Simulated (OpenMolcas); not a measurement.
**A workflow on S2O (SMILES O=S=S)**

Aim: the energy (UHF/STO-3G), then a single-point energy (CASSCF(4,4)/STO-3G), then the energy (CASPT2(4,4)/STO-3G), then a single-point energy (SC-NEVPT2(4,4)/STO-3G), then the energy (MRCI(4,4)/STO-3G) of S2O. 

Program for the calculation: OpenMolcas 26.06.

3 further runs of the same task are left out: 2 that didn't finish, 1 set aside as unsound or not needed.

**Experimental background.**

The species is the bent gas-phase molecule with the atom order S–S–O; all the values are compiled ones from reference works. Its geometry comes from infrared and microwave spectroscopy and is given under several definitions of structure, which treat zero-point vibration differently and so need not coincide. The S–O distance is 1.45621 ± 0.00013 Å as the equilibrium value r_e, 1.4554 ± 0.0003 Å in the mass-dependent structure r_m^ρ, 1.4586 ± 0.0019 Å in the substitution structure r_s and 1.457 ± 0.015 Å in the effective structure r_0 [4]. These span about 0.003 Å, and the gap of 0.0008 Å between r_e and r_m^ρ exceeds their combined uncertainties. For comparison with a computed energy minimum, r_e is the appropriate S–O distance, since the other three are not defined at the minimum. The S–S distance is 1.8840 ± 0.0002 Å (r_m^ρ), 1.8852 ± 0.0022 Å (r_s) and 1.887 ± 0.012 Å (r_0) [4], three values that agree within their uncertainties. Of these, r_m^ρ is designed to approximate the equilibrium distance most closely, but the S–O results show that it can depart from r_e by more than its quoted error. The S–S–O angle depends little on the definition: it is 117.876 ± 0.004° at equilibrium, 117.89 ± 0.01° for r_m^ρ, 117.91 ± 0.17° for r_s and 118.01 ± 0.43° for r_0 [4], while another compilation gives an r_0 angle of 118° [3].

The rotational constants from rotational spectroscopy, in the A-reduction, are A = 41915.44 MHz, B = 5059.1 MHz and C = 4507.16 MHz [6]. A second compilation lists A₀ = 1.398 cm⁻¹, B₀ = 0.169 cm⁻¹ and C₀ = 0.150 cm⁻¹ for the ground vibrational level [3], and the two sets agree after conversion of units, to the digits given. With B and C close together and A much larger, the molecule is a near-prolate asymmetric top. The total electric dipole moment is 1.47 D [5]. The first ionisation energy of the SSO isomer is 10.584 ± 0.005 eV [2]. The enthalpy of formation of the ideal gas from the elements at 0 K is −12.75 ± 0.25 kcal/mol [1]. This enthalpy includes the molecule's zero-point energy, roughly 3 kcal/mol, which has to be added to a static electronic energy, with the corresponding terms for the elements, before the two are compared.

Sources

[1] a printed reference work, on enthalpies of formation of small gas molecules
[2] a printed reference work, on ionisation energies of gas-phase atoms and small molecules
[3] a printed reference work, on rotational constants and geometry of small molecules
[4] a printed reference work, on Structures of small inorganic molecules from spectroscopy
[5] a printed reference work, on electric dipole moments of small molecules
[6] a printed reference work, on rotational and centrifugal distortion constants of asymmetric rotors

The runs below aren't set against these values.

### Step 1. The molecule

S2O: 3 atoms, total charge 0, spin state singlet. As SMILES, `O=S=S`. One bond was lengthened or shortened from a relaxed shape.

Bond lengths: O1–S2 1.811 Å, S2–S3 1.909 Å. Angles: O1–S2–S3 114.6°.

### Step 2. The energy at UHF/STO-3G (run 1)

Contents of coord.xyz:

```xyz
3

O      0.399343     1.547034     0.564079
S      0.559470    -0.210460     0.159300
S     -0.990830    -0.985060    -0.642420
```

Contents of step1.inp:

```
* OS2 Hartree-Fock

&GATEWAY
 BasLib
 $CurrDir
 Coord
 coord.xyz
 Basis
 STO-3G
 Group
 NoSym

&SEWARD

&SCF
 UHF
 Scramble
 0.25
 PrOrbitals
 1 1
```

The basis set STO-3G is read from a file made from the Basis Set Exchange's data (not shown).

Launch:

```bash
export MOLCAS_MEM=1860
pymolcas step1.inp > step1.log
```

Log:

```text
--- Start Module: gateway ---
[...]
--- Stop Module: gateway /rc=_RC_ALL_IS_WELL_ ---
--- Start Module: seward ---
[...]
      Basis functions           23
--- Stop Module: seward /rc=_RC_ALL_IS_WELL_ ---
--- Start Module: scf ---
[...]
       Convergence after  62 Iterations
[...]
::    Total SCF energy                               -860.1300756706
[...]
      Total spin, S                                     0.6927453264
[...]
      Total electronic charge=   40.000000
      Total            charge=   -0.000000
[...]
      Dipole Moment (debye):
      Origin of the operator (angstrom)=   -0.0926   -0.1686   -0.0804
                   X= -2.6291E-01               Y= -3.1365E-01               Z= -1.8431E-01           Total=  4.4885E-01
      Quadrupole Moment (debye*angstrom):
[...]
--- Stop Module: scf /rc=_RC_ALL_IS_WELL_ ---
[...]
```

Wall time 2.8 s (1 thread of Intel Xeon Platinum 8488C (Sapphire Rapids), shared host); peak memory 0.37 GiB.

### Step 3. The energy at CASSCF(4,4)/STO-3G (run 2)

coord.xyz is that of step 2.

Contents of step2.inp:

```
&gateway
  baslib=$CurrDir
  coord=coord.xyz
  basis=STO-3G
  group=NoSym

&seward

&rasscf
  fileorb=$CurrDir/step1.UnaOrb
  spin=1
  nactel=4 0 0
  inactive=18
  ras2=4
  orblisting=Nothing
  orbappear=Compact
```

The basis set STO-3G is read from a file made from the Basis Set Exchange's data (not shown).

Launch:

```bash
export MOLCAS_MEM=1860
pymolcas step2.inp > step2.log
```

Log:

```text
--- Start Module: gateway ---
[...]
--- Stop Module: gateway /rc=_RC_ALL_IS_WELL_ ---
--- Start Module: seward ---
[...]
      Basis functions           23
--- Stop Module: seward /rc=_RC_ALL_IS_WELL_ ---
--- Start Module: rasscf ---
[...]
      Number of active orbitals                  4
[...]
      Spin quantum number                      0.0
[...]
      Active orbitals                            4
[...]
      Number of CSFs                            20
[...]
      Number of root(s) required                 1
[...]
      Convergence after 14 iterations
[...]
      printout of CI-coefficients larger than  0.05 for root  1
      energy=    -860.172478
      conf/sym  1111     Coeff  Weight
             1  2200  -0.79360 0.62980
             6  2020   0.55559 0.30868
            10  udud  -0.12628 0.01595
            14  0202   0.16255 0.02642
            20  0022  -0.13539 0.01833
      Natural orbitals and occupation numbers for root  1
      sym 1:   1.893722   1.328982   0.670994   0.106302
      ************************************************************************************************************************
      *                                                    Final results                                                     *
[...]
::    RASSCF root number  1 Total energy:   -860.17247843
[...]
      Total electronic charge=   40.000000
      Total            charge=   -0.000000
[...]
      Dipole Moment (debye):
      Origin of the operator (angstrom)=   -0.0926   -0.1686   -0.0804
                   X= -1.1976E-01               Y= -2.2161E-01               Z= -1.0486E-01           Total=  2.7285E-01
      Quadrupole Moment (debye*angstrom):
[...]
--- Stop Module: rasscf /rc=_RC_ALL_IS_WELL_ ---
[...]
```

It took 1.8 s on 1 thread of Intel Xeon Platinum 8488C (Sapphire Rapids), shared host; peak memory 0.37 GiB.

### Step 4. A single-point energy at CASPT2(4,4)/STO-3G (run 3)

coord.xyz is that of step 3.

Contents of step3.input:

```
* OS2 CASPT2
>>> EXPORT MOLCAS_PRINT=2

&GATEWAY
  BasLib=$CurrDir
  Coord=coord.xyz
  Basis=STO-3G
  Group=NoSym

&SEWARD

&RASSCF
  FileOrb=$CurrDir/step2.RasOrb
  Spin=1
  Nactel=4 0 0
  Inactive=18
  Ras2=4
  OrbListing=Nothing
  OrbAppear=Compact

&CASPT2
  Imaginary=0.1
  Frozen=11
```

The basis set STO-3G is read from a file made from the Basis Set Exchange's data (not shown).

Launch:

```bash
export MOLCAS_MEM=1860
pymolcas step3.input > step3.log
```

Log:

```text
--- Start Module: gateway ---

                                              &GATEWAY

                       available to each process: 1.9 GB of memory, 1 thread

 Basis Set     1 Label: O.STO-3G
 Basis set is read from library:.
 basistype.tbl is not found

 Basis Set     2 Label: S.STO-3G
 Basis set is read from library:.
 basistype.tbl is not found

++    Symmetry information:
      ---------------------

                    Character Table for C1

[... 199 lines left out ...]
      Note: transformation to natural orbitals
[... 11 lines left out ...]
      Natural orbitals and occupation numbers for root  1
[... 20 lines left out ...]
      Final state energy(ies):
[... 45 lines left out ...]
      Natural orbitals for root   1 are written to the RASORB.1 file
[... 71 lines left out ...]
 Compute H0 matrices for state    1
[... 4 lines left out ...]
********************************************************************************
  CASPT2 EQUATION SOLUTION
--------------------------------------------------------------------------------
 Invalid disk address                    -8
 I/O error in DaFile_checkarg
 Unit =                    45

--- Stop Module: caspt2 /rc=-6 ---

.########################.
.# Non-zero return code #.
.########################.

    Timing: Wall=1.48 User=1.09 System=0.31
```

Wall time 1.7 s (1 thread of Intel Xeon Platinum 8488C (Sapphire Rapids), shared host); peak memory 0.37 GiB.

The job broke off with an error.

### Step 5. The energy at SC-NEVPT2(4,4)/STO-3G (run 4)

coord.xyz is that of step 4.

Contents of step4.inp:

```
&GATEWAY
  BasLib=$CurrDir
  Coord=coord.xyz
  Basis=STO-3G
  Group=NoSym

&SEWARD

&RASSCF
  FileOrb=$CurrDir/step2.RasOrb
  Spin=1
  Nactel=4 0 0
  Inactive=18
  Ras2=4
  OrbListing=Nothing
  OrbAppear=Compact

&CASPT2
  SC-NEVPT2
  Frozen=11
```

The basis set STO-3G is read from a file made from the Basis Set Exchange's data (not shown).

Launch:

```bash
export MOLCAS_MEM=1860
pymolcas step4.inp > step4.log
```

Log:

```text
--- Start Module: gateway ---
[...]
--- Stop Module: gateway /rc=_RC_ALL_IS_WELL_ ---
[...]
      Basis functions           23
[...]
--- Start Module: rasscf ---
[...]
      Number of active orbitals                  4
[...]
      Spin quantum number                      0.0
[...]
      Active orbitals                            4
[...]
      Number of CSFs                            20
[...]
      Number of root(s) required                 1
[...]
      Convergence after  4 iterations
[...]
      printout of CI-coefficients larger than  0.05 for root  1
      energy=    -860.172478
      conf/sym  1111     Coeff  Weight
             1  2200  -0.79360 0.62980
             6  2020   0.55559 0.30868
            10  udud  -0.12628 0.01595
            14  0202   0.16255 0.02642
            20  0022  -0.13539 0.01833
      Natural orbitals and occupation numbers for root  1
      sym 1:   1.893722   1.328979   0.670996   0.106302
      ************************************************************************************************************************
      *                                                    Final results                                                     *
[...]
::    RASSCF root number  1 Total energy:   -860.17247843
[...]
      Total electronic charge=   40.000000
      Total            charge=   -0.000000
[...]
      Dipole Moment (debye):
      Origin of the operator (angstrom)=   -0.0926   -0.1686   -0.0804
                   X= -1.1976E-01               Y= -2.2163E-01               Z= -1.0486E-01           Total=  2.7287E-01
      Quadrupole Moment (debye*angstrom):
[...]
      E2 (Variational):          -0.0367244400
[...]
      E2 (Variational):          -0.0361600280
      Total energy:            -860.2086384561
[...]
      Reference weight:           0.97712
[...]
::    SC-NEVPT2 Root  1     Total energy:   -860.20863846
[...]
```

It took 1.6 s on 1 thread of Intel Xeon Platinum 8488C (Sapphire Rapids), shared host; peak memory 0.37 GiB.

### Step 6. The energy at MRCI(4,4)/STO-3G (run 5)

coord.xyz is that of step 5.

Contents of step5.inp:

```
>>> EXPORT MOLCAS_PRINT=2

&GATEWAY
 BasLib
 $CurrDir
 Coord
 coord.xyz
 Basis
 STO-3G
 Group
 NoSym

&SEWARD

&RASSCF
 FileOrb
 $CurrDir/step2.RasOrb
 Spin
 1
 Nactel
 4 0 0
 Inactive
 18
 Ras2
 4
 OrbListing
 Nothing
 OrbAppear
 Compact

&MOTRA
 LumOrb
 Frozen
 11

&GUGA
 Electrons
 18
 Spin
 1
 Inactive
 7
 Active
 4
 CIAll
 1

&MRCI
 SDCI
```

The basis set STO-3G is read from a file made from the Basis Set Exchange's data (not shown).

Launch:

```bash
export MOLCAS_MEM=1860
pymolcas step5.inp > step5.log
```

Log:

```text
[...]
      Basis functions           23
[...]
      Number of active orbitals                  4
[...]
      Spin quantum number                      0.0
[...]
      Active orbitals                            4
[...]
      Number of CSFs                            20
[...]
      Number of root(s) required                 1
[...]
      Convergence after  4 iterations
[...]
      printout of CI-coefficients larger than  0.05 for root  1
      energy=    -860.172478
      conf/sym  1111     Coeff  Weight
             1  2200  -0.79360 0.62980
             6  2020   0.55559 0.30868
            10  udud  -0.12628 0.01595
            14  0202   0.16255 0.02642
            20  0022  -0.13539 0.01833
      Natural orbitals and occupation numbers for root  1
      sym 1:   1.893722   1.328979   0.670996   0.106302
      ************************************************************************************************************************
      *                                                    Final results                                                     *
[...]
::    RASSCF root number  1 Total energy:   -860.17247843
[...]
      Dipole Moment (debye):
      Origin of the operator (angstrom)=   -0.0926   -0.1686   -0.0804
                   X= -1.1976E-01               Y= -2.2163E-01               Z= -1.0486E-01           Total=  2.7287E-01
      Quadrupole Moment (debye*angstrom):
[...]
       (But an ACPF correction will be computed)
       USE THE DEFAULT ACPF G-VALUE GFAC=  0.11111111111111110
[...]
                      CI ENERGY:  -860.22644285
[...]
                ACPF CORRECTION:    -0.00409101
[...]
      Total electronic charge=   40.000000
      Total            charge=   -0.000000
[...]
     ACPF CORRECTION:     -0.00409101
[...]
  CI State   1     Total energy:   -860.22644285     QDav:     -0.00464641     QACPF:     -0.00409101
[...]
```

Wall time 2.9 s (1 thread of Intel Xeon Platinum 8488C (Sapphire Rapids), shared host); peak memory 0.37 GiB.

### Step 7. Results

```
                                                    quantity                value
                             run 1, UHF/STO-3G: total energy        -860.13008 Eh
                            run 1, UHF/STO-3G: dipole moment               0.45 D
                              run 1, UHF/STO-3G: HOMO energy             -7.05 eV
                              run 1, UHF/STO-3G: LUMO energy              5.41 eV
                            run 1, UHF/STO-3G: HOMO–LUMO gap             12.46 eV
                                     run 1, UHF/STO-3G: ⟨S²⟩                1.173
                     run 2, CASSCF(4,4)/STO-3G: total energy        -860.17248 Eh
   run 2, CASSCF(4,4)/STO-3G: dipole moment (CASSCF density)               0.27 D
                  run 4, SC-NEVPT2(4,4)/STO-3G: total energy        -860.20864 Eh
run 4, SC-NEVPT2(4,4)/STO-3G: dipole moment (CASSCF density)               0.27 D
                       run 5, MRCI(4,4)/STO-3G: total energy        -860.22644 Eh
     run 5, MRCI(4,4)/STO-3G: dipole moment (CASSCF density)               0.27 D
                                   run 3, CASPT2(4,4)/STO-3G  no result (crashed)
```

⟨S²⟩ (run 1, UHF/STO-3G) is 1.17 where a pure singlet has 0.00: the reference is spin-contaminated. Mulliken charges (run 2, CASSCF(4,4)/STO-3G) run from -0.11 on O1 to +0.12 on S2. Mulliken charges (run 5, MRCI(4,4)/STO-3G) of the CASSCF density run from -0.11 on O1 to +0.12 on S2; they depend strongly on the basis. 1 of the 5 runs did not end normally.
